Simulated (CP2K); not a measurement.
# CH6Si (methylsilane): PM6

Aim: the energy difference between two shapes of CH6Si (methylsilane) at PM6, from 2 runs. 

The results are computed with CP2K 2026.2.

1 further run of the same task is left out (it didn't finish).

**What is known from experiment.**

Methylsilane is a symmetric rotor whose threefold axis runs along the C–Si bond. A compilation of rotational spectroscopy gives the rotational constant B, perpendicular to that axis, as 10968.96 MHz [5]. The compiled C–Si bond length is 1.867 Å [4], and the compiled electric dipole moment of the gas-phase molecule is 0.735 D [1].

The gas-phase heat of formation from the elements is listed as −8.0 kcal/mol, a compiled experimental value [3]. For breaking one Si–H bond to give CH₃SiH₂ and H, a reference work lists an enthalpy of 374.9 kJ/mol at 298 K [6]; this is an older value, and later work puts it higher. Zero-point energy, only partly offset by thermal terms, places this enthalpy roughly 20 kJ/mol below the static bond energy.

Fragmentation on ionization was studied in the gas phase by electron impact with the retarding potential difference method. The compiled appearance energies are 11.45 ± 0.05 eV for CH₄Si⁺, formed with loss of H₂, 11.80 ± 0.05 eV for CH₅Si⁺, formed with loss of H, and 14.05 ± 0.05 eV for CH₃Si⁺, formed with loss of H₂ and H [2]. Among these three channels, loss of H₂ thus opens first, 0.35 eV below loss of a hydrogen atom. These energies are onsets of ion formation, not adiabatic reaction energies.

Sources

[1] a printed reference work, on gas-phase electric dipole moments of small molecules
[2] a printed reference work, on ionization and appearance potentials of silicon compounds
[3] a printed reference work, on calculated and experimental heats of formation of molecules
[4] a printed reference work, on pi bonding and geometry of small molecules
[5] a printed reference work, on rotational energy levels of symmetric rotor molecules
[6] a printed reference work, on bond dissociation energies of polyatomic molecules

This is context; the session makes no direct comparison.

## (1) The system as given

The species is CH6Si (8 atoms), meant as a singlet with charge 0. As SMILES, `C[SiH3]`. Geometry: relaxed at GFN2-xTB.

Bond lengths: C1–Si2 1.896 Å, C1–H3 1.086 Å, C1–H4 1.087 Å, C1–H5 1.087 Å, Si2–H6 1.465 Å, Si2–H7 1.465 Å, Si2–H8 1.465 Å. Some angles: C1–Si2–H6 109.6°, C1–Si2–H7 109.5°, C1–Si2–H8 109.5°, Si2–C1–H3 111.3°, Si2–C1–H4 111.3°, Si2–C1–H5 111.3°, H6–Si2–H7 109.4°, H6–Si2–H8 109.4°, H7–Si2–H8 109.4°, H3–C1–H4 107.6°.

## (2) The energy at PM6

Input file run.inp:

```
&GLOBAL
 PROJECT_NAME run
 RUN_TYPE ENERGY
 PRINT_LEVEL MEDIUM
&END

&FORCE_EVAL
 METHOD QUICKSTEP
 &DFT
  # Quickstep
  &QS
   METHOD PM6
   EPS_DEFAULT 1.0E-10
   &SE
    &COULOMB
     CUTOFF [angstrom] 50
     RC_RANGE [angstrom] 0
    &END
    &EXCHANGE
     CUTOFF [angstrom] 50
     RC_RANGE [angstrom] 0
    &END
   &END
  &END
  # no periodic images
  &POISSON
   PERIODIC NONE
   POISSON_SOLVER ANALYTIC
  &END
  &SCF
   SCF_GUESS ATOMIC
   EPS_SCF 1.0E-06
   MAX_SCF 80
   ADDED_MOS 8
   &DIAGONALIZATION
    ALGORITHM STANDARD
   &END
   &MIXING
    METHOD DIRECT_P_MIXING
    ALPHA 0.4
   &END
  &END
  &PRINT
   &MOMENTS
    PERIODIC F
    REFERENCE COM
    MAX_MOMENT 1
   &END
   &MO ON
    ENERGIES T
    OCCUPATION_NUMBERS T
    NDIGITS 6
    &EACH
     QS_SCF 0
    &END
    ADD_LAST NUMERIC
   &END
   &HIRSHFELD OFF
   &END
  &END
 &END
 &SUBSYS
  &CELL
   ABC 18.8 18.9 19.4
   PERIODIC NONE
  &END
  &COORD
   SCALED T
   C    0.48080266   0.52183915   0.44822629
   Si   0.49933085   0.49747725   0.54130670
   H    0.42486011   0.51531852   0.43571546
   H    0.51110745   0.48881852   0.41301186
   H    0.49488777   0.57656296   0.43783093
   H    0.45747926   0.54302328   0.58698814
   H    0.57513989   0.50706825   0.55600412
   H    0.47977926   0.42343704   0.55309433
  &END
 &END
&END
```

The run is started by

```console
OMP_NUM_THREADS=1 cp2k.psmp -i run.inp -o run.out
```

Standard output:

```text
CP2K| version string:                                       CP2K version 2026.2
[...]
 GLOBAL| Method name                                                        CP2K
[...]
 GLOBAL| Run type                                                         ENERGY
[...]
                             - Atoms:                                          8
[...]
                             - Spherical basis functions:                     19
[...]
 Number of electrons:                                                         14
[...]
     1 P_Mix/Diag. 0.40E+00    0.0     0.80985005        -6.3173879730 -6.32E+00
[...]
    16 DIIS/Diag.  0.15E-06    0.0     0.00000040       -10.1877097138 -4.09E-12
  *** SCF run converged in    16 steps ***
  Core-core repulsion energy [eV]:                            492.10423263316210
  Core Hamiltonian energy [eV]:                              -423.21819542363380
  Two-electron integral energy [eV]:                         -692.21543370295353
  Electronic energy [eV]:                                    -769.32591227511057
  Total energy [eV]:                                         -277.22167964194853
  Atomic reference energy [eV]:                               276.77845985288229
  Heat of formation [kcal/mol]:                               -10.22089195560454
[...]
 SE_DIPOLE| Moment [Debye]          0.07698058      -0.10040005       0.39529160
 SE_DIPOLE| Derivative [a.u.]       0.00000000       0.00000000       0.00000000
 ENERGY| Total FORCE_EVAL ( QS ) energy [hartree]            -10.187709713820926
[...]
```

It took 0.22 s on 1 thread of Arm Neoverse V2, shared host.

## (3) The distorted shape, same level

Input file job.inp:

```
&GLOBAL
  PROJECT job
  RUN_TYPE ENERGY
  PRINT_LEVEL MEDIUM
&END GLOBAL

&FORCE_EVAL
  METHOD QUICKSTEP
  &DFT
    CHARGE 0
    MULTIPLICITY 1
    &QS
      METHOD PM6
      EPS_DEFAULT 1.0E-10
      &SE
        &COULOMB
          CUTOFF [angstrom] 50
          RC_RANGE [angstrom] 0
        &END COULOMB
        &EXCHANGE
          CUTOFF [angstrom] 50
          RC_RANGE [angstrom] 0
        &END EXCHANGE
      &END SE
    &END QS
    &POISSON
      PERIODIC NONE
      POISSON_SOLVER ANALYTIC
    &END POISSON
    &SCF
      SCF_GUESS ATOMIC
      EPS_SCF 1.0E-06
      MAX_SCF 80
      ADDED_MOS 8
      &DIAGONALIZATION
        ALGORITHM STANDARD
      &END DIAGONALIZATION
      &MIXING
        METHOD DIRECT_P_MIXING
        ALPHA 0.4
      &END MIXING
    &END SCF
    ! extra output
    &PRINT
      &MOMENTS
        PERIODIC F
        REFERENCE COM
        MAX_MOMENT 1
      &END MOMENTS
      &MO ON
        ENERGIES T
        OCCUPATION_NUMBERS T
        NDIGITS 6
        &EACH
          QS_SCF 0
        &END EACH
        ADD_LAST NUMERIC
      &END MO
      &HIRSHFELD OFF
      &END HIRSHFELD
    &END PRINT
  &END DFT
  ! atoms, cell and kinds
  &SUBSYS
    &CELL
      ABC [angstrom] 18.7 19 19.6
      PERIODIC NONE
    &END CELL
    &COORD
      SCALED T
      C    0.47505417   0.51799563   0.45038895
      Si   0.49140636   0.49378505   0.54676329
      H    0.42876588   0.51124526   0.44835860
      H    0.51195417   0.48782668   0.40799503
      H    0.49067476   0.57935363   0.43537768
      H    0.45741631   0.55502795   0.59200497
      H    0.57123412   0.51244758   0.56056140
      H    0.47465877   0.42064637   0.55423589
    &END COORD
  &END SUBSYS
&END FORCE_EVAL
```

The run is started by

```console
OMP_NUM_THREADS=1 cp2k.psmp job.inp > job.out
```

Standard output:

```text
CP2K| version string:                                       CP2K version 2026.2
[...]
 GLOBAL| Method name                                                        CP2K
[...]
 GLOBAL| Run type                                                         ENERGY
[...]
                             - Atoms:                                          8
[...]
                             - Spherical basis functions:                     19
[...]
 Number of electrons:                                                         14
[...]
     1 P_Mix/Diag. 0.40E+00    0.0     0.81792948        -6.3823432783 -6.38E+00
[...]
    15 DIIS/Diag.  0.29E-06    0.0     0.00000074       -10.1274833122 -1.16E-10
  *** SCF run converged in    15 steps ***
  Core-core repulsion energy [eV]:                            482.80374775674858
  Core Hamiltonian energy [eV]:                              -419.70575245456735
  Two-electron integral energy [eV]:                         -677.36166242398792
  Electronic energy [eV]:                                    -758.38658366656125
  Total energy [eV]:                                         -275.58283590981273
  Atomic reference energy [eV]:                               276.77845985288229
  Heat of formation [kcal/mol]:                                27.57174531262403
[...]
 SE_DIPOLE| Moment [Debye]          0.11977146       0.12277456      -0.06281019
 SE_DIPOLE| Derivative [a.u.]       0.00000000       0.00000000       0.00000000
 ENERGY| Total FORCE_EVAL ( QS ) energy [hartree]            -10.127483312224635
[...]
```

It took 0.22 s on 1 thread of Arm Neoverse V2, shared host.

## (4) What came out

Level: PM6.

| quantity | value |
| --- | --- |
| first shape: total energy | -10.18771 Eh |
| first shape: dipole moment | 0.42 D |
| first shape: HOMO energy | -10.98 eV |
| first shape: LUMO energy | 0.58 eV |
| first shape: HOMO–LUMO gap | 11.56 eV |
| first shape: heat of formation | -10.2 kcal/mol |
| distorted shape: total energy | -10.12748 Eh |
| distorted shape: dipole moment | 0.18 D |
| distorted shape: HOMO energy | -10.43 eV |
| distorted shape: LUMO energy | 0.46 eV |
| distorted shape: HOMO–LUMO gap | 10.89 eV |
| distorted shape: heat of formation | 27.6 kcal/mol |
| energy change with the atoms displaced | 1.639 eV |

In words: With the atoms displaced the energy rises by 1.64 eV (38 kcal/mol). The first shape isn't relaxed at this level, so the change isn't measured from a minimum.
